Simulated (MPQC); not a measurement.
**MP2/def2-TZVPP run of KF (SMILES [F][K])**

Aim: the energy change on altering one bond length of KF at MP2/def2-TZVPP, from 2 runs. 

The results are computed with MPQC 2.3.1.

16 further runs of the same task are left out: 5 that didn't finish, 11 set aside as unsound or not needed.

**Experimental background.**

Gaseous potassium fluoride: measured values for comparison with calculation

These values describe the free diatomic molecule KF, not the rock-salt solid, and all come from reference works.

The equilibrium bond length is 217.2 pm [3]. As an Re value, it can be set directly against the minimum of a computed potential curve.

The electric dipole moment is given as 28.68 × 10⁻³⁰ C m [3] and as 8.60 D [4]. The two are the same to the precision quoted, and they test how well a calculation describes charge transfer and polarisation of the ions.

The stretching frequency is 426.0 cm⁻¹ [3]. The source calls it a fundamental, but it is probably the harmonic constant ωe, which is the value to set against a harmonic calculation. The fundamental of this molecule lies lower than ωe by roughly 5 cm⁻¹.

For dissociation into neutral gaseous atoms, the bond energy at 298 K is 118.1 kcal/mol [1], a figure also given simply as the K–F bond energy [2]. A De of 490 kJ/mol, again to neutral atoms, lies about 4 kJ/mol lower after conversion [3]. A computed energy for separation into K⁺ and F⁻ is a different quantity.

The enthalpy of formation of the gas from the elements at 298.15 K is −77.2 kcal/mol [5]. This is an old compiled value, better suited to a consistency check than to a fine test of a thermochemical method.

Sources

[1] a printed reference work, on bond dissociation energies of gaseous molecules
[2] a printed reference work, on lone pairs, electronegativity and diatomic bond energies
[3] a printed reference work, on ionic bonding in gas-phase alkali halide molecules
[4] a printed reference work, on bond lengths and dipole moments of small molecules
[5] a printed reference work, on thermodynamic tables of gaseous halides and elements

This is context; the session makes no direct comparison.

## 1. The structure to begin with

The species is KF (2 atoms), meant as a singlet with charge 0. SMILES: `[F][K]`. The shape is that of a PBE0-D4/def2-TZVP optimisation.

Bond lengths: F1–K2 2.188 Å.

## 2. The energy at MP2/def2-TZVPP

Contents of input.in:

```
% FK
molecule<Molecule>: (
   symmetry = c1
   unit = angstrom
   { atoms geometry } = {
      F  [ 0.946100    -0.362400     0.470400 ]
      K  [ -0.916600     0.302200    -0.466300 ]
   }
)
basis<GaussianBasisSet>: (
   name = "def2-TZVPP"
   molecule = $:molecule
   basisdir = "."
   puream = yes
)
mpqc: (
   checkpoint = no
   savestate = no
   restart = no
   do_energy = yes
   do_gradient = no
   optimize = no
   mole<MBPT2>: (
      molecule = $:molecule
      basis = $:basis
      memory = 1000000000
      method = mp
      nfzc = 6
      reference<CLHF>: (
         molecule = $:molecule
         basis = $:basis
         total_charge = 0
         memory = 1000000000
         print_evals = yes
         maxiter = 120
         value_accuracy = 1e-08
         guess_wavefunction<CLHF>: (
            molecule = $:molecule
            total_charge = 0
            memory = 1000000000
            value_accuracy = 1e-3
            basis<GaussianBasisSet>: (
               name = "STO-3G"
               molecule = $:molecule
            )
         )
      )
   )
)
```

The basis set def2-TZVPP is read from a file made from the Basis Set Exchange's data (not shown).

Launch:

```sh
mpqc input.in > input.out
```

Standard output, cut to the lines that bear on the results:

```text
MPQC: Massively Parallel Quantum Chemistry
[...]
  LUMO is    15   A =   0.000752
  total scf energy = -698.6734426885
[...]
  MP2 correlation energy [au]:         -0.430967003981
  MP2 energy [au]:                   -699.104409692495
Value of the MolecularEnergy: -699.1044096925
[...]
        symmetry = c1
[...]
```

It took 2.2 s on 1 thread of AMD EPYC 9R45 (Zen 5), shared host; peak memory 0.26 GiB.

## 3. The distorted shape, same level

Contents of run.in:

```
molecule<Molecule>: (
   symmetry = c1
   unit = angstrom
   { atoms geometry } = {
      F  [ 2.436278      -0.894086       1.219769 ]
      K  [ -0.916600       0.302200      -0.466300 ]
   }
)
basis<GaussianBasisSet>: (
   name = "def2-TZVPP"
   molecule = $:molecule
   basisdir = "."
   puream = yes
)
mpqc: (
   checkpoint = no
   savestate = no
   restart = no
   do_energy = yes
   do_gradient = no
   optimize = no
   mole<MBPT2>: (
      molecule = $:molecule
      basis = $:basis
      memory = 1000000000
      method = mp
      nfzc = 6
      reference<CLHF>: (
         molecule = $:molecule
         basis = $:basis
         total_charge = 0
         memory = 1000000000
         print_evals = yes
         maxiter = 120
         value_accuracy = 1e-08
         guess_wavefunction<CLHF>: (
            molecule = $:molecule
            total_charge = 0
            memory = 1000000000
            value_accuracy = 1e-3
            basis<GaussianBasisSet>: (
               name = "STO-3G"
               molecule = $:molecule
            )
         )
      )
   )
)
```

The basis set def2-TZVPP is read from a file made from the Basis Set Exchange's data (not shown).

Launch:

```sh
mpqc run.in > run.out
```

Standard output, cut to the lines that bear on the results:

```text
MPQC: Massively Parallel Quantum Chemistry
[...]
  LUMO is    15   A =  -0.034958
  total scf energy = -698.5910521156
[...]
  MP2 correlation energy [au]:         -0.428503558197
  MP2 energy [au]:                   -699.019555673749
Value of the MolecularEnergy: -699.0195556737
[...]
        symmetry = c1
[...]
```

Wall time 1.7 s (1 thread of AMD EPYC 9R45 (Zen 5), shared host); peak memory 0.18 GiB.

## 4. Results

At MP2/def2-TZVPP, 6 core orbitals frozen:

| quantity | value |
| --- | --- |
| first shape: total energy | -699.10441 Eh |
| first shape: HOMO energy (Hartree–Fock orbitals) | -11.14 eV |
| first shape: LUMO energy (Hartree–Fock orbitals) | 0.02 eV |
| first shape: HOMO–LUMO gap (Hartree–Fock orbitals) | 11.16 eV |
| first shape: correlation energy (6 core orbitals frozen) | -431.0 mEh |
| distorted shape: total energy | -699.01956 Eh |
| distorted shape: HOMO energy (Hartree–Fock orbitals) | -8.17 eV |
| distorted shape: LUMO energy (Hartree–Fock orbitals) | -0.95 eV |
| distorted shape: HOMO–LUMO gap (Hartree–Fock orbitals) | 7.22 eV |
| distorted shape: correlation energy (6 core orbitals frozen) | -428.5 mEh |
| energy change with the F1–K2 bond stretched from 2.188 to 3.939 Å | 2.309 eV |

With the F1–K2 bond stretched from 2.188 to 3.939 Å the energy rises by 2.31 eV (53 kcal/mol). The first shape isn't relaxed at this level, so the change isn't measured from a minimum.
